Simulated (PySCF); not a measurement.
# CH6Si: a look at the electrons

For CH6Si, the scripts below localise its valence orbitals, pull one bond apart with RHF, UHF and CASSCF and measure its response to a uniform field.

Computed with PySCF 2.14.0. Level: levels as typed in each script, gas phase, geometry from GFN2-xTB.

### Step 1. Starting geometry

8 atoms, charge 0, spin multiplicity 1.

Bond lengths: C1–Si2 1.895 Å, C1–H3 1.087 Å, C1–H4 1.087 Å, C1–H5 1.087 Å, Si2–H6 1.465 Å, Si2–H7 1.465 Å, Si2–H8 1.465 Å. Angles: Si2–C1–H3 111.3°, Si2–C1–H4 111.3°, Si2–C1–H5 111.3°, H3–C1–H4 107.6°, H3–C1–H5 107.6°, H4–C1–H5 107.6°, C1–Si2–H6 109.5°, C1–Si2–H7 109.5°, C1–Si2–H8 109.5°, H6–Si2–H7 109.4°, H6–Si2–H8 109.4°, H7–Si2–H8 109.4°.

Coordinates:

```
atom    x (Å)    y (Å)    z (Å)
  C1  -1.2503  -0.0001   0.0000
 Si2   0.6452   0.0000   0.0000
  H3  -1.6452  -0.1097   1.0064
  H4  -1.6452   0.9265  -0.4081
  H5  -1.6453  -0.8166  -0.5983
  H6   1.1352   0.1536  -1.3718
  H7   1.1352   1.1112   0.8189
  H8   1.1351  -1.2648   0.5529
```

### Step 2. Localised orbitals (B3LYP/def2-svp)

input.py reads:

```python
import numpy as np
from pyscf import gto, scf, dft, lo
from pyscf.data.elements import chemcore

def solve(mol, dm0=None, hcore=None):
    mf = (dft.UKS if mol.spin else dft.RKS)(mol, xc='b3lyp')
    mf.grids.level = 3
    mf = mf.density_fit(auxbasis='def2-universal-jkfit')
    mf.conv_tol, mf.max_cycle = 1e-8, 80
    if hcore is not None:
        mf.get_hcore = lambda *args: hcore
    mf.kernel(dm0)
    if not mf.converged:
        mf = mf.newton().run(mf.mo_coeff, mf.mo_occ, max_cycle=30)
    assert mf.converged, 'SCF not converged'
    return mf

mol = gto.M(atom='''
C     -1.25032    -0.00005     0.00000
Si     0.64515     0.00000     0.00000
H     -1.64523    -0.10967     1.00638
H     -1.64518     0.92654    -0.40813
H     -1.64525    -0.81657    -0.59826
H      1.13516     0.15357    -1.37176
H      1.13519     1.11118     0.81890
H      1.13510    -1.26479     0.55288
''', basis='def2-svp', charge=0, spin=0, verbose=4)
mf = solve(mol)
occ_all = mf.mo_coeff[:, mf.mo_occ > 0]
occ = occ_all[:, chemcore(mol):]
loc = lo.ibo.ibo(mol, occ, iaos=lo.iao.iao(mol, occ_all))
fock, s = mf.get_fock(), mf.get_ovlp()
ortho = lo.orth_ao(mol, 'meta_lowdin')
ortho = lo.vec_lowdin(lo.iao.iao(mol, occ_all), s)
labels = lo.iao.reference_mol(mol).ao_labels(fmt=None)
vir = lo.vvo.livvo(mol, occ_all, mf.mo_coeff[:, mf.mo_occ == 0])
both = np.hstack([loc, vir])
p = (ortho.T @ s @ both) ** 2
pop = np.array([p[[l[0] == a for l in labels]].sum(0) for a in range(mol.natm)])
spd = np.array([[p[[l[0] == a and l[2][-1] == k for l in labels]].sum(0) for k in 'spd'] for a in range(mol.natm)])
eps = np.einsum('pi,pq,qi->i', both, fock, both)
for i in np.argsort(eps):
    top = np.argsort(-pop[:, i])[:3]
    print('%3d %s %9.4f Eh ' % (i + 1, 'occ' if i < loc.shape[1] else 'vir', eps[i]), '  '.join('%s%d %.3f' % (mol.atom_symbol(a), a + 1, pop[a, i]) for a in top))
np.savez('result.npz', c=both, nocc=loc.shape[1], pop=pop, spd=spd, eps=eps, e=mf.e_tot)
```

Command:

```bash
> OMP_NUM_THREADS=1 python input.py
```

### Step 4. Stretching a bond (def2-svp)

input.py reads:

```python
import numpy as np
from pyscf import gto, scf, mcscf

mol = gto.M(atom='''
C     -1.25032    -0.00005     0.00000
Si     0.64515     0.00000     0.00000
H     -1.64523    -0.10967     1.00638
H     -1.64518     0.92654    -0.40813
H     -1.64525    -0.81657    -0.59826
H      1.13516     0.15357    -1.37176
H      1.13519     1.11118     0.81890
H      1.13510    -1.26479     0.55288
''', basis='def2-svp', charge=0, spin=0, verbose=4)
# stretch the bond between atoms 1 and 3, from long to short, fragments rigid
a, b, move = 0, 2, [2]
xyz = mol.atom_coords(unit='Angstrom')
u = xyz[b] - xyz[a]
r0 = np.linalg.norm(u)
rows, last, dm_u = [], None, None
for r in [3.0, 2.35, 1.93, 1.66, 1.44, 1.28, 1.18, 1.07, 0.98]:
    new = xyz.copy()
    new[move] += u / r0 * (r - r0)
    m = mol.set_geom_(new, unit='Angstrom', inplace=False)
    rhf = scf.RHF(m).density_fit(auxbasis='def2-universal-jkfit').run()
    uhf = scf.UHF(m).density_fit(auxbasis='def2-universal-jkfit').newton()
    if dm_u is None:
        c = rhf.mo_coeff
        h = m.nelectron // 2 - 1
        ca, cb = c.copy(), c.copy()
        ca[:, h], cb[:, h] = (c[:, h] + c[:, h + 1]) / 2**.5, (c[:, h] - c[:, h + 1]) / 2**.5
        dm_u = np.array([x[:, :h + 1] @ x[:, :h + 1].T for x in (ca, cb)])
    uhf.kernel(dm0=dm_u)
    for _ in range(3):
        c, _, stable, _ = uhf.stability(return_status=True)
        if stable:
            break
        uhf.kernel(c, uhf.mo_occ)
    dm_u = uhf.make_rdm1()
    mc = mcscf.CASSCF(rhf, 2, 2)
    mc.natorb = True
    mc.fix_spin_(ss=0)
    guess = mcscf.addons.make_natural_orbitals(uhf)[1] if last is None else mcscf.project_init_guess(mc, last.mo_coeff, last.mol)
    mc.kernel(guess)
    last = mc
    act = slice(mc.ncore, mc.ncore + mc.ncas)
    print('r %.3f  RHF %.6f  UHF %.6f  <S^2> %.3f  CASSCF %.6f  occupations' % (r, rhf.e_tot, uhf.e_tot, uhf.spin_square()[0], mc.e_tot), mc.mo_occ[act].round(4))
    rows.append((new, rhf.e_tot, uhf.e_tot, uhf.spin_square()[0], mc.e_tot, mc.mo_occ[act], mc.mo_coeff[:, act], dm_u[0] - dm_u[1], rhf.converged and uhf.converged and mc.converged))
    np.savez('result.npz', **{k: [row[i] for row in rows] for i, k in enumerate('xyz rhf uhf s2 cas occ c spin ok'.split())})
```

### Step 6. Response to an electric field (BLYP/6-311+g**)

input.py reads:

```python
import numpy as np
from pyscf import gto, scf, dft
from pyscf.scf import atom_ks, atom_hf
from scipy.linalg import block_diag

def solve(mol, dm0=None, hcore=None):
    mf = (dft.UKS if mol.spin else dft.RKS)(mol, xc='blyp')
    mf.grids.level = 3
    mf = mf.density_fit(auxbasis='def2-universal-jkfit')
    mf.conv_tol, mf.max_cycle = 1e-8, 80
    if hcore is not None:
        mf.get_hcore = lambda *args: hcore
    mf.kernel(dm0)
    if not mf.converged:
        mf = mf.newton().run(mf.mo_coeff, mf.mo_occ, max_cycle=30)
    assert mf.converged, 'SCF not converged'
    return mf

mol = gto.M(atom='''
C     -1.25032    -0.00005     0.00000
Si     0.64515     0.00000     0.00000
H     -1.64523    -0.10967     1.00638
H     -1.64518     0.92654    -0.40813
H     -1.64525    -0.81657    -0.59826
H      1.13516     0.15357    -1.37176
H      1.13519     1.11118     0.81890
H      1.13510    -1.26479     0.55288
''', basis='6-311+g**', charge=0, spin=0, verbose=4)
field = np.array([-0.0, -0.0, -0.008])  # atomic units
mol.set_common_orig(mol.atom_charges() @ mol.atom_coords() / mol.atom_charges().sum())
mf = solve(mol)
out = dict(dm0=mf.make_rdm1(), d0=mf.dip_moment(unit='AU'), e0=mf.e_tot)
for name, sign in (('p', 1), ('m', -1)):
    h = mf.get_hcore() + sign * np.einsum('x,xij->ij', field, mol.intor('int1e_r'))
    mi = solve(mol, mf.make_rdm1(), h)
    out.update({'dm' + name: mi.make_rdm1(), 'd' + name: mi.dip_moment(unit='AU'), 'e' + name: mi.e_tot})
# spherically averaged free atoms, for the promolecule
atm = atom_ks.get_atm_nrks(mol, xc='blyp')
pro = block_diag(*[(atm[a[0]][2] * atm[a[0]][3]) @ atm[a[0]][2].T for a in mol._atom])
np.savez('result.npz', pro=pro, **out)
```

(Steps that only read results are left out.)

Before running it: what results should come out? Wanted: polarisability along the field.

**Answer**, as computed:

```
                                                 quantity           value
localised occupied orbitals above −45 eV (B3LYP/def2-svp)               7
  cost of the stretch to 3.0 Å, CASSCF and RHF (def2-svp)  4.2 and 7.2 eV
          polarisability along the field (BLYP/6-311+g**)      38.2 bohr³
```

**Reading.** RHF rises too steeply at long distance, since it keeps both electrons in one orbital and so mixes in ionic fragments. All values hold at the given geometry, in the gas phase.

**Sources of the measured values.**

Methylsilane is a symmetric rotor whose threefold axis runs along the C–Si bond. A compilation of rotational spectroscopy gives the rotational constant B, perpendicular to that axis, as 10968.96 MHz [5]. The compiled C–Si bond length is 1.867 Å [4], and the compiled electric dipole moment of the gas-phase molecule is 0.735 D [1].

The gas-phase heat of formation from the elements is listed as −8.0 kcal/mol, a compiled experimental value [3]. For breaking one Si–H bond to give CH₃SiH₂ and H, a reference work lists an enthalpy of 374.9 kJ/mol at 298 K [6]; this is an older value, and later work puts it higher. Zero-point energy, only partly offset by thermal terms, places this enthalpy roughly 20 kJ/mol below the static bond energy.

Fragmentation on ionization was studied in the gas phase by electron impact with the retarding potential difference method. The compiled appearance energies are 11.45 ± 0.05 eV for CH₄Si⁺, formed with loss of H₂, 11.80 ± 0.05 eV for CH₅Si⁺, formed with loss of H, and 14.05 ± 0.05 eV for CH₃Si⁺, formed with loss of H₂ and H [2]. Among these three channels, loss of H₂ thus opens first, 0.35 eV below loss of a hydrogen atom. These energies are onsets of ion formation, not adiabatic reaction energies.

Sources

[1] a printed reference work, on gas-phase electric dipole moments of small molecules
[2] a printed reference work, on ionization and appearance potentials of silicon compounds
[3] a printed reference work, on calculated and experimental heats of formation of molecules
[4] a printed reference work, on pi bonding and geometry of small molecules
[5] a printed reference work, on rotational energy levels of symmetric rotor molecules
[6] a printed reference work, on bond dissociation energies of polyatomic molecules

Run times: 3 timed runs behind this (inputs of 8 atoms) took 4.2 to 71 s of wall time each, on one thread of Arm Neoverse V1. The hosts were shared with other jobs, which can slow a run.
